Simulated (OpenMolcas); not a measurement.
# AsF3 (arsenic trifluoride) at 6 levels

We compute a comparison of 6 runs (HF/STO-3G, HF/cc-pVDZ, B2PLYP/cc-pVDZ, B3LYP/cc-pVDZ, BLYP/cc-pVDZ, B3LYP/6-31G*) of AsF3 (arsenic trifluoride). 

The calculation is run with OpenMolcas 26.06.

**Experimental background.**

Arsenic trifluoride is a pyramidal molecule of C₃ᵥ symmetry. The values below are for the gas and are taken from reference works.

The As–F bond length is given as 1.706 Å [8], as 1.710 Å from electron diffraction and microwave work [7], and, in an older value, as 1.712 ± 0.005 Å [9]. The F–As–F angle is given as 95.8° [5], 95.9°, again from electron diffraction and microwave work [7], and 96.2° [6]. These values span 0.006 Å and 0.4°. A rotational constant of 0.1961011 cm⁻¹ is listed [10]; its size matches B, for rotation about an axis perpendicular to the threefold axis. Arsenic and fluorine each have a single stable isotope, so it refers to one isotopologue.

The vibrational frequencies are 738.5 cm⁻¹ for the symmetric stretch ν₁ (A₁), 336.8 cm⁻¹ for the symmetric bend ν₂ (A₁), 698.8 cm⁻¹ for the degenerate stretch ν₃ (E) and 262.0 cm⁻¹ for the degenerate bend ν₄ (E) [4]. Anharmonicity places observed stretching fundamentals below the harmonic frequencies, here by roughly 1%, which is far more than the last quoted digit.

The electric dipole moment is 2.59 ± 0.05 D [3]. In the ultraviolet photoelectron spectrum the first band, assigned to ionisation from an a₁ orbital, has a vertical energy of 13.00 eV [11].

The enthalpy of formation of the gas from the elements is −187.80 kcal/mol at 298 K and −186.82 kcal/mol at 0 K [2]. An older compilation gives −218.3 kcal/mol at 25 °C [1]; this is about 30 kcal/mol more negative than the usual value, near −188 kcal/mol, and is doubtful. Zero-point energy is greater in the molecule than in the elements from which it forms, so a static reaction energy should be more negative than the 0 K enthalpy, by roughly 2 kcal/mol.

Sources

[1] a printed reference work, on standard heats of formation of inorganic compounds
[2] a printed reference work, on standard thermochemical data for arsenic and barium compounds
[3] a printed reference work, on gas-phase electric dipole moments of inorganic molecules
[4] a printed reference work, on vibrational frequencies of pyramidal inorganic molecules and ions
[5] a printed reference work, on bond angles and electron pair repulsion in molecules
[6] a printed reference work, on shapes of AB3 molecules and bond angles
[7] a printed reference work, on gas-phase structures of small inorganic molecules
[8] a printed reference work, on bond lengths and angles of gas-phase molecules
[9] a printed reference work, on bonding and structure of organoarsenic and organoantimony compounds
[10] a printed reference work, on rotational constants and geometries of four-atomic molecules
[11] a printed reference work, on ultraviolet photoelectron ionization energies of small molecules

The runs below aren't set against these values.

## (1) The molecule

The species is AsF3 (4 atoms), meant as a singlet with charge 0. As SMILES, `F[As](F)F`. One bond was lengthened or shortened from a relaxed shape.

Bond lengths: F1–As2 1.973 Å, As2–F3 1.715 Å, As2–F4 1.715 Å. Angles: F1–As2–F3 95.9°, F1–As2–F4 95.9°, F3–As2–F4 95.9°.

## (2) A single-point energy at HF/STO-3G (run 1)

mol.xyz

```xyz
4

F     -0.443458     0.523517     1.585896
As    -0.461950    -0.457240    -0.125630
F      1.203970    -0.865930    -0.112740
F     -0.296160     0.927580    -1.124280
```

calc.inp

```
>>> EXPORT MOLCAS_PRINT=2

&GATEWAY
  BasLib=$CurrDir
  Coord=mol.xyz
  Basis=STO-3G
  Group=NoSym

&SEWARD

&SCF
  Thresholds=1e-10 1e-07 1e-07 1e-05
  PrOrbitals=1 2
```

The basis set STO-3G is read from a file made from the Basis Set Exchange's data (not shown).

Launch:

```console
$ export MOLCAS_MEM=1860
$ pymolcas calc.inp > calc.log
```

The log of the run:

```text
--- Start Module: gateway ---
[...]
--- Stop Module: gateway /rc=_RC_ALL_IS_WELL_ ---
--- Start Module: seward ---
[...]
      Basis functions           33
--- Stop Module: seward /rc=_RC_ALL_IS_WELL_ ---
--- Start Module: scf ---
[...]
       Convergence after  13 Iterations
[...]
::    Total SCF energy                              -2503.3564710830
[...]
      Total spin, S                                     0.0000000000
[...]
      Total electronic charge=   60.000000
      Total            charge=   -0.000000
[...]
      Dipole Moment (debye):
      Origin of the operator (angstrom)=   -0.1955   -0.1754   -0.0211
                   X= -7.2281E-01               Y= -9.3024E-01               Z= -5.7740E-01           Total=  1.3119E+00
      Quadrupole Moment (debye*angstrom):
[...]
--- Stop Module: scf /rc=_RC_ALL_IS_WELL_ ---
[...]
```

It took 1.4 s on 1 thread of Arm Neoverse V2, shared host; peak memory 0.38 GiB.

## (3) A single-point energy at HF/cc-pVDZ (run 2)

test.inp

```
* AsF3 Hartree-Fock
&gateway
baslib=$CurrDir
coord
4
angstrom
F       -0.443458       0.523517       1.585896
As      -0.461950      -0.457240      -0.125630
F        1.203970      -0.865930      -0.112740
F       -0.296160       0.927580      -1.124280
basis=cc-pVDZ
group=NoSym
&seward
&scf
thresholds=1e-10 1e-07 1e-07 1e-05
prorbitals=1 2
```

The basis set cc-pVDZ is read from a file made from the Basis Set Exchange's data (not shown).

Launch:

```console
$ export MOLCAS_MEM=1860
$ pymolcas test.inp > test.log
```

The log of the run:

```text
--- Start Module: gateway ---
[...]
--- Stop Module: gateway /rc=_RC_ALL_IS_WELL_ ---
--- Start Module: seward ---
[...]
      Basis functions           69
--- Stop Module: seward /rc=_RC_ALL_IS_WELL_ ---
[...]
--- Start Module: scf ---
[...]
       Convergence after  16 Iterations
[...]
::    Total SCF energy                              -2532.5269243990
[...]
      Total spin, S                                     0.0000000000
[...]
      Total electronic charge=   60.000000
      Total            charge=   -0.000000
[...]
      Dipole Moment (debye):
      Origin of the operator (angstrom)=   -0.1955   -0.1754   -0.0211
                   X= -2.0734E+00               Y= -2.8007E+00               Z= -1.8907E+00           Total=  3.9646E+00
      Quadrupole Moment (debye*angstrom):
[...]
--- Stop Module: scf /rc=_RC_ALL_IS_WELL_ ---
[...]
```

Wall time 3 s (1 thread of Arm Neoverse V2, shared host); peak memory 0.41 GiB.

Runs 3 to 5 aren't shown in full; the table further down has their settings and results.

## (4) The energy at B3LYP/6-31G(d) (spherical functions) (run 6)

calc.inp

```
&GATEWAY
BASLIB = $CurrDir
BASISSET
F.6-31Gs....
F1 -0.443458 0.523517 1.585896 angstrom
F3 1.203970 -0.865930 -0.112740 angstrom
F4 -0.296160 0.927580 -1.124280 angstrom
End of Basis
BASISSET
As.6-31Gs....
As2 -0.461950 -0.457240 -0.125630 angstrom
End of Basis
&SEWARD
GRIDINPUT
Grid=UltraFine
End of Grid
&SCF
KSDFT = B3LYP
THRESHOLDS = 1e-10 1e-07 1e-07 1e-05
PRORBITALS = 1 2
```

The basis set 6-31G* is read from a file made from the Basis Set Exchange's data (not shown).

Launch:

```console
$ export MOLCAS_MEM=1860
$ pymolcas calc.inp > calc.log
```

The log of the run:

```text
--- Start Module: gateway ---
[...]
--- Stop Module: gateway /rc=_RC_ALL_IS_WELL_ ---
--- Start Module: seward ---
[...]
      Basis functions           74
--- Stop Module: seward /rc=_RC_ALL_IS_WELL_ ---
[...]
--- Start Module: scf ---
[...]
       Convergence after  16 Iterations
[...]
::    Total KS-DFT energy                           -2535.1870668079
[...]
      Total spin, S                                     0.0000000000
[...]
      Total electronic charge=   60.000000
      Total            charge=   -0.000000
[...]
      Dipole Moment (debye):
      Origin of the operator (angstrom)=   -0.1955   -0.1754   -0.0211
                   X= -1.5227E+00               Y= -2.1270E+00               Z= -1.5130E+00           Total=  3.0219E+00
      Quadrupole Moment (debye*angstrom):
[...]
--- Stop Module: scf /rc=_RC_ALL_IS_WELL_ ---
[...]
```

Wall time 11 s (1 thread of Arm Neoverse V2, shared host); peak memory 0.43 GiB.

## (5) The series

```tsv
run	level	frozen core orbitals	integration grid	energy (Eh)	dipole moment (D)	HOMO energy (eV)	LUMO energy (eV)	wall time
1	HF/STO-3G	–	–	-2503.356471	1.31	-8.28	7.52	1.4 s
2	HF/cc-pVDZ	–	–	-2532.526924	3.96	-13.53	1.65	3 s
3	B2PLYP/cc-pVDZ	12	UltraFine	-2534.806864	3.59	-11.20	-0.54	9.6 s
4	B3LYP/cc-pVDZ	–	UltraFine	-2535.469314	3.24	-9.45	-1.98	11 s
5	BLYP/cc-pVDZ	–	UltraFine	-2535.468615	2.93	-7.81	-2.38	13 s
6	B3LYP/6-31G* (spherical functions)	–	UltraFine	-2535.187067	3.02	-9.39	-1.91	11 s
```

## (6) Outcome

```
            quantity           value
 run 6: total energy  -2535.18707 Eh
run 6: dipole moment          3.02 D
  run 6: HOMO energy        -9.39 eV
  run 6: LUMO energy        -1.91 eV
run 6: HOMO–LUMO gap         7.48 eV
```

The dipole moment (its size) runs from 1.31 D (HF/STO-3G) to 3.96 D (HF/cc-pVDZ). The HOMO–LUMO gap runs from 5.43 eV (BLYP/cc-pVDZ) to 15.80 eV (HF/STO-3G). The two ends differ in method and basis. For B2PLYP the log adds the whole second-order term; the table takes 0.27 of it, as the functional is defined. Totals of different functionals can't be ranked against each other. In run 1 the basis is minimal, so the values are rough. All runs together took 49 s, the longest 13 s.
